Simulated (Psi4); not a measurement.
# OF2 (oxygen difluoride) at M06-L/d-aug-cc-pVTZ (density fitting, sweep point 10)

Aim: the vertical ionisation energy of OF2 (oxygen difluoride) at M06-L/d-aug-cc-pVTZ (density fitting, sweep point 10), from 2 runs. The job is set up through a Python script.

The calculation is run with Psi4 1.11.

**What is known from experiment.**

Oxygen difluoride, F₂O: measured properties of the free molecule

Oxygen difluoride is a bent molecule of C₂ᵥ symmetry, in which two equal single bonds join the fluorine atoms to a central oxygen that keeps two lone pairs. All values here are for the gas and come from reference works.

Microwave spectroscopy gives an equilibrium O–F distance of 1.4053 Å and an equilibrium F–O–F angle of 103.07° [6]. Another compilation lists 1.42 Å [5], an older value that is too long by about 0.015 Å. The angle hardly changes between compilations: 103.1° for the effective r₀ structure [4] and 103.2° [5].

Because the two fluorine atoms lie close to the axis of least inertia, the molecule is a near-prolate asymmetric top. Its rotational constants in the ground vibrational level are A₀ = 1.961 cm⁻¹, B₀ = 0.363 cm⁻¹ and C₀ = 0.306 cm⁻¹ [4].

Although the bonds are polar, the total dipole moment is small, listed as 0.297 D [7] and 0.30 D [8]. A further entry of 0.2 D [5] is old and coarse, and is too low.

The bonds are weak, and the molecule lies slightly above its elements in enthalpy. The formation enthalpy of the ideal gas at 0 K is 6.40 ± 0.38 kcal/mol [3]. The standard enthalpy of formation is given as 24.7 kJ/mol [1], or about 5.9 kcal/mol; an older compiled value at 298.15 K is 5.5 kcal/mol [2], which is somewhat low. The step from 6.40 to 5.9 kcal/mol is about what the heat contents of the molecule and its elements require between 0 K and room temperature. Zero-point energy matters here: it raises the 0 K formation enthalpy by roughly 0.7 kcal/mol over the static reaction energy, which is more than the quoted uncertainty.

Sources

[1] a printed reference work, on thermochemical data of elements and inorganic compounds
[2] a printed reference work, on heats and free energies of formation, inorganic compounds
[3] a printed reference work, on enthalpies of formation of small gas molecules
[4] a printed reference work, on rotational constants and geometry of small molecules
[5] a printed reference work, on dipole moments and bond data of small molecules
[6] a printed reference work, on gas-phase molecular structures of inorganic molecules
[7] a printed reference work, on dielectric and surface properties of inorganic substances
[8] a printed reference work, on bond lengths and dipole moments of small molecules

This is context; the session makes no direct comparison.

### 1 The molecule

OF2 has 3 atoms, charge 0, and is taken as a singlet. SMILES: `FOF`. The shape is that of a GFN2-xTB optimisation.

Bond lengths: F1–O2 1.366 Å, O2–F3 1.366 Å. Angles: F1–O2–F3 106.0°.

### 2 The energy at M06-L/d-aug-cc-pVTZ (density fitting, sweep point 10)

File f2o.py:

```python
import psi4

psi4.set_memory('1600 MB')
psi4.set_num_threads(1)
psi4.set_output_file('psi4.out', False)

mol = psi4.geometry("""
F      1.80693722    -0.62461118     0.92766655
O      0.00137950     1.02971177     0.11351585
F     -1.80831672    -0.40510059    -1.04118240
units au
symmetry c1
""")

options = {'reference': 'rks', 'puream': True, 'scf_type': 'df', 'dft_radial_points': 99, 'dft_spherical_points': 590}
psi4.set_options(options)

result = psi4.energy('m06-l/d-aug-cc-pVTZ')
print('E =', round(result, 9))
```

Run with:

```bash
python f2o.py
```

psi4.out:

```text
Psi4 1.11 release

   => Loading Basis Set <=

    Name: D-AUG-CC-PVTZ
    Role: ORBITAL
    Keyword: BASIS

         ---------------------------------------------------------
                                   SCF
                              RKS Reference
                        1 Threads,   1525 MiB Core
         ---------------------------------------------------------

  ==> Geometry <==

    Molecular point group: c1
    Full point group: Cs

    Geometry (in Bohr), charge = 0, multiplicity = 1:

       Center              X                  Y                   Z               Mass
    ------------   -----------------  -----------------  -----------------  -----------------
         F            2.033386479402    -0.569932340012    -0.000000000000    18.998403162730
         O            0.059124091669     1.091979959070    -0.000000000000    15.994914619570
         F           -2.083163546985    -0.349414726265     0.000000000000    18.998403162730

  Running in c1 symmetry.

  Rotational constants: A =      2.21479  B =      0.37290  C =      0.31917 [cm^-1]
  Rotational constants: A =  66397.61322  B =  11179.34976  C =   9568.33205 [MHz]
  Nuclear repulsion =   75.433387308923216

  Charge       = 0
  Multiplicity = 1
  Electrons    = 26
  Nalpha       = 13
  Nbeta        = 13

  ==> Algorithm <==

  SCF Algorithm Type is DF.
  DIIS enabled.
  MOM disabled.
  Fractional occupation disabled.
  Guess Type is SAD.
  Energy threshold   = 1.00e-06
  Density threshold  = 1.00e-06
  Integral threshold = 1.00e-12

  ==> Primary Basis <==

  Basis Set: D-AUG-CC-PVTZ
    Blend: D-AUG-CC-PVTZ
    Number of shells: 54
    Number of basis functions: 186
    Number of Cartesian functions: 225
    Spherical Harmonics?: true
    Max angular momentum: 3

  ==> DFT Potential <==

   => LibXC <=

    Version 7.1.2

   => Composite Functional: M06-L <=

    M06-L Meta-GGA XC Functional

    Deriv               =              1
    GGA                 =           TRUE
    Meta                =           TRUE

    Exchange Hybrid     =          FALSE
    MP2 Hybrid          =          FALSE

   => Exchange Functionals <=

    1.0000   XC_MGGA_X_M06_L

   => Correlation Functionals <=

    1.0000   XC_MGGA_C_M06_L

   => LibXC Density Thresholds  <==

    XC_MGGA_C_M06_L:  1.00E-12
    XC_MGGA_X_M06_L:  1.00E-15

   => Molecular Quadrature <=

    Radial Scheme          =       TREUTLER
    Pruning Scheme         =           NONE
    Nuclear Scheme         =       TREUTLER

    Blocking Scheme        =         OCTREE
    BS radius alpha        =              1
    Pruning alpha          =              1
    Radial Points          =             99
    Spherical Points       =            590
    Total Points           =         172617
    Total Blocks           =           1311
    Max Points             =            256
    Max Functions          =            186
    Weights Tolerance      =       1.00E-15

   => Loading Basis Set <=

    Name: (D-AUG-CC-PVTZ AUX)
    Role: JKFIT
    Keyword: DF_BASIS_SCF

  ==> Integral Setup <==

  DFHelper Memory: AOs need 0.067 GiB; user supplied 0.067 GiB.
  SCF_SUBTYPE=INCORE selected. In-core MEM_DF algorithm will be used.
  Using in-core AOs.

  ==> MemDFJK: Density-Fitted J/K Matrices <==

    J tasked:                   Yes
    K tasked:                    No
    wK tasked:                   No
    Memory [MiB]:                68
    Algorithm:                 Core
    Schwarz Cutoff:           1E-12
    Mask sparsity (%):       0.0000
    Fitting Condition:        1E-10

   => Auxiliary Basis Set <=

  Basis Set: (D-AUG-CC-PVTZ AUX)
    Blend: DEF2-UNIVERSAL-JKFIT
    Number of shells: 75
    Number of basis functions: 231
    Number of Cartesian functions: 279
    Spherical Harmonics?: true
    Max angular momentum: 4

  Cached 33.3% of DFT collocation blocks in 0.709 [GiB].

  Minimum eigenvalue in the overlap matrix is 8.8454412148E-05.
  Reciprocal condition number of the overlap matrix is 1.2123435745E-05.
    Using symmetric orthogonalization.

  ==> Pre-Iterations <==

  SCF Guess: Superposition of Atomic Densities via on-the-fly atomic UHF (no occupation information).

   -------------------------
    Irrep   Nso     Nmo
   -------------------------
     A        186     186
   -------------------------
    Total     186     186
   -------------------------

  ==> Iterations <==

                           Total Energy        Delta E     RMS |[F,P]|

   @DF-RKS iter SAD:  -274.41975169289719   -2.74420e+02   0.00000e+00
   @DF-RKS iter   1:  -274.69767450464110   -2.77923e-01   1.61989e-03 DIIS/ADIIS
   @DF-RKS iter   2:  -274.67603389270113    2.16406e-02   2.09917e-03 DIIS/ADIIS
   @DF-RKS iter   3:  -274.70674911577453   -3.07152e-02   1.03725e-03 DIIS/ADIIS
   @DF-RKS iter   4:  -274.71893707050066   -1.21880e-02   1.14288e-04 DIIS/ADIIS
   @DF-RKS iter   5:  -274.71908127097072   -1.44200e-04   2.75986e-05 DIIS
   @DF-RKS iter   6:  -274.71908873286509   -7.46189e-06   2.58802e-06 DIIS
   @DF-RKS iter   7:  -274.71908877972459   -4.68595e-08   1.77824e-06 DIIS
   @DF-RKS iter   8:  -274.71908879957471   -1.98501e-08   1.17862e-06 DIIS
   @DF-RKS iter   9:  -274.71908881536683   -1.57921e-08   6.90565e-08 DIIS
  Energy and wave function converged.

  ==> Post-Iterations <==

   Electrons on quadrature grid:
      Ntotal   =   26.0000003589 ; deviation = 3.589e-07

    Orbital Energies [Eh]
    ---------------------

    Doubly Occupied:

       1A    -24.590058     2A    -24.589862     3A    -19.184266
       4A     -1.333120     5A     -1.220067     6A     -0.909665
       7A     -0.601295     8A     -0.541141     9A     -0.509031
      10A     -0.417659    11A     -0.407583    12A     -0.405283
      13A     -0.280335

    Virtual:

      14A     -0.106354    15A     -0.064426    16A     -0.005164
      17A      0.016026    18A      0.017922    19A      0.018025
      20A      0.047408    21A      0.049185    22A      0.050101
      23A      0.052035    24A      0.052050    25A      0.068312
      26A      0.071090    27A      0.083208    28A      0.123770
      29A      0.125192    30A      0.168439    31A      0.178854
      32A      0.200843    33A      0.201223    34A      0.202181
      35A      0.214418    36A      0.220354    37A      0.220998
      38A      0.231422    39A      0.236251    40A      0.236319
      41A      0.250142    42A      0.260996    43A      0.275186
      44A      0.351817    45A      0.364807    46A      0.386807
      47A      0.404774    48A      0.410359    49A      0.427592
      50A      0.443970    51A      0.463924    52A      0.467918
      53A      0.529571    54A      0.531234    55A      0.626361
      56A      0.662069    57A      0.670541    58A      0.693600
      59A      0.705775    60A      0.713204    61A      0.726201
      62A      0.738268    63A      0.738607    64A      0.743368
      65A      0.744881    66A      0.784243    67A      0.841614
      68A      0.853451    69A      0.937526    70A      0.961218
      71A      0.966735    72A      0.975412    73A      0.994853
      74A      0.996824    75A      1.010215    76A      1.017637
      77A      1.018781    78A      1.107887    79A      1.121554
      80A      1.131796    81A      1.165023    82A      1.186397
      83A      1.216891    84A      1.245619    85A      1.287917
      86A      1.310886    87A      1.313153    88A      1.349896
      89A      1.369301    90A      1.371448    91A      1.391173
      92A      1.475224    93A      1.514574    94A      1.588518
      95A      1.593897    96A      1.637501    97A      1.742929
      98A      1.798049    99A      1.926217   100A      1.986122
     101A      2.042790   102A      2.065172   103A      2.092073
     104A      2.136133   105A      2.274395   106A      2.348031
     107A      2.412931   108A      2.467915   109A      2.478528
     110A      2.509652   111A      2.592311   112A      2.636311
     113A      2.807685   114A      2.824804   115A      2.830529
     116A      2.833228   117A      2.880730   118A      2.923104
     119A      3.035936   120A      3.088735   121A      3.111162
     122A      3.151990   123A      3.269957   124A      3.272612
     125A      3.315140   126A      3.315592   127A      3.320404
     128A      3.366271   129A      3.385239   130A      3.403494
     131A      3.552890   132A      3.575449   133A      3.660020
     134A      3.663035   135A      3.665750   136A      3.841373
     137A      3.881268   138A      4.035156   139A      4.373394
     140A      4.802395   141A      5.150962   142A      5.175077
     143A      5.291356   144A      5.328978   145A      5.549857
     146A      5.697326   147A      5.955931   148A      6.398187
     149A      6.435417   150A      6.488276   151A      6.509733
     152A      6.641676   153A      6.710530   154A      6.862031
     155A      6.887753   156A      7.062322   157A      7.087537
     158A      7.576805   159A      7.764377   160A      8.805584
     161A      8.818043   162A      8.855925   163A      8.856730
     164A      8.866780   165A      8.872646   166A      8.931912
     167A      8.937159   168A      8.940673   169A      8.945396
     170A      8.970544   171A      9.025476   172A      9.041066
     173A      9.084039   174A      9.114242   175A      9.171354
     176A      9.220894   177A      9.233667   178A      9.245644
     179A      9.272601   180A      9.346451   181A      9.431816
     182A      9.675044   183A      9.808108   184A     13.058922
     185A     15.682757   186A     16.215257

    Final Occupation by Irrep:
              A
    DOCC [    13 ]
    NA   [    13 ]
    NB   [    13 ]

  @DF-RKS Final Energy:  -274.71908881536683

   => Energetics <=

    Nuclear Repulsion Energy =             75.4333873089232156
    One-Electron Energy =                -531.4306253866287761
    Two-Electron Energy =                 210.5638618290174975
    DFT Exchange-Correlation Energy =     -29.2857125666787965
    Empirical Dispersion Energy =           0.0000000000000000
    VV10 Nonlocal Energy =                  0.0000000000000000
    Total Energy =                       -274.7190888153668311

Computation Completed

Properties will be evaluated at   0.000000,   0.000000,   0.000000 [a0]

Properties computed using the SCF density matrix

 Multipole Moments:

 ------------------------------------------------------------------------------------
     Multipole            Electronic (a.u.)      Nuclear  (a.u.)        Total (a.u.)
 ------------------------------------------------------------------------------------

 L = 1.  Multiply by 2.5417464519 to convert [e a0] to [Debye]
 Dipole X            :         -0.0193704            0.0249991            0.0056287
 Dipole Y            :         -0.3757157            0.4617161            0.0860004
 Dipole Z            :          0.0000000           -0.0000000            0.0000000
 Magnitude           :                                                    0.0861844

 ------------------------------------------------------------------------------------

	total time  =         29 seconds =       0.48 minutes
```

The script printed:

```text
E = -274.719088815
```

It took 31 s on 1 thread of Intel Xeon Platinum 8488C (Sapphire Rapids), shared host; peak memory 1 GiB.

(Part 1 of 2 ends here.)
